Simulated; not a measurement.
# Yb: the order of phases at one pressure

Aim: bring Yb in several structures (fcc, bcc, hcp, dhcp) to one pressure and rank them by enthalpy. The pressure is set by scaling the first phase. Methods of the runs shown: PAW.

Program: an electronic-structure code. Level of theory: DFT, PBEsol, PAW with the program's default frozen-core files, scalar-relativistic. These are calculated values, not measurements.

## (1) Starting point

It takes space group Fm-3m (No. 225, cubic). Conventional cell: a = 5.069 Å, b = 5.069 Å, c = 5.069 Å, α = 90.00°, β = 90.00°, γ = 90.00°. Around Yb (site symmetry m-3m) lie 12 Yb at 3.58 Å.

Coordinates:

```cif
data_structure
_symmetry_space_group_name_H-M 'P 1'
_symmetry_Int_Tables_number 1
_cell_length_a 3.5846
_cell_length_b 3.5846
_cell_length_c 3.5846
_cell_angle_alpha 60.000
_cell_angle_beta 60.000
_cell_angle_gamma 60.000
_cell_volume 32.57
loop_
_atom_site_label
_atom_site_type_symbol
_atom_site_fract_x
_atom_site_fract_y
_atom_site_fract_z
_atom_site_occupancy
Yb1 Yb 0.00000 0.00000 0.00000 1
```

## (2) Cell relaxed at zero pressure, PAW

Contents of input.yaml:

```yaml
crystal:
  lattice:
    - [0.0, 2.5346897553, 2.5346897553]
    - [2.5346897553, 0.0, 2.5346897553]
    - [2.5346897553, 2.5346897553, 0.0]
  atoms:
    - { symbol: Yb, position: [0.0, 0.0, 0.0] }
kpoints:
  mp_grid: { grid: [14, 14, 14] }
scf:
  occupations: { method: fermi_dirac, width: 0.1 }
hamiltonian:
  xc: pbesol
  pseudopotentials: { kind: paw }
output:
  forces: true
  stress: true
  write_density: true
  write_potential: true
  elf: true
  volumetric_format: npy
relax:
  f_tol: 0.005
  max_steps: 40
  cell: {}
```

The run is started by

```sh
$ dft run input.yaml --threads 2 --pin off --max-ram 7168MiB --backend cpu --events-out ev --progress --plain --runs-dir out
```

The runs that follow: Volume scaled by 0.808, to set the pressure, PAW; Fcc relaxed under pressure, PAW; Bcc relaxed under pressure, PAW; Hcp relaxed under pressure, PAW; Dhcp relaxed under pressure, PAW.

Before running it: what results should come out? Wanted: pressure; lowest.

**Answer**, as computed:

| quantity | value |
| --- | --- |
| pressure | 6.4 GPa |
| lowest (PAW) | bcc, 20.2 meV/atom under hcp |

In words: By PAW the order is bcc < hcp < dhcp < fcc. Only these structures were tried, with electrons smeared by 0.1 eV and without vibrations, so the true ground state may be another. The k meshes differ between phases and weren't tested, which can move differences by some meV. Spin-orbit coupling is left out, though the cell holds Yb; in elements this heavy it can shift bands and gaps by tenths of an eV.

**Sources of the measured values.**

The values below are for the bulk metal and come from reference works; they serve as general checks rather than fine tests. The cubic lattice constant is 5.4848 Å at 297 K [1] and 5.481 Å at room temperature [2], a difference of 0.004 Å. Thermal expansion makes the room-temperature cell larger than a static one by roughly 0.03 Å, far more than that difference. The density is given as 6.972 g/cm³ [3], 6.977 g/cm³ [4] and 6.98 g/cm³ [5], in keeping with these cells.

The enthalpy of atomization at 298 K is 152.009 kJ/mol [7] or 152.1 kJ/mol [10]. The standard entropy at 298 K is 59.831 J/(mol K) [7], 59.9 J/(mol K) [8] or 14.31 cal/(mol K) [6]; in common units the three agree within 0.1 J/(mol K). The first carries the label alpha [7], a name now usually kept for the hexagonal low-temperature form, but the cubic form is the stable one at 298 K, so the value probably belongs to it. The heat capacity at constant pressure is 6.39 cal/(mol K) at 298.15 K [6]. The change from the β phase to the body-centred cubic γ phase, which takes place on heating to roughly 800 °C, absorbs 1.75 kJ/mol [8].

Two sublimation enthalpies need care. The value of 36.479 kcal/mol at 0 K [6] probably belongs to the hexagonal phase, which is stable at low temperature, although it lies within 1 kJ/mol of the atomization enthalpies above. The value of 155.6 kJ/mol [9] is about 3.5 kJ/mol higher than the atomization enthalpies above; the compilations differ here, and the choice between them stays open.

Sources

[1] a printed reference work, on crystal structure data of rare earth metals
[2] a printed reference work, on close-packed crystal structures of the elements
[3] a printed reference work, on nodularising agents and rare earths for cast iron
[4] a printed reference work, on physical and magnetic constants of rare-earth metals
[5] a printed reference work, on magnetic properties of rare earth metals
[6] a printed reference work, on thermochemical properties of inorganic compounds and elements
[7] a printed reference work, on thermochemical data of inorganic substances
[8] a printed reference work, on thermodynamic properties of rare-earth metals
[9] a printed reference work, on thermodynamic data of lanthanide elements and compounds
[10] a printed reference work, on atomization energies and heats of formation in teaching

Time and hardware: 6 timed runs behind this took 1.6 to 24 s of wall time each (median 4.8 s), on 2 threads of AMD EPYC 7R43 (Zen 3). The hosts were shared, and the program was a development build.
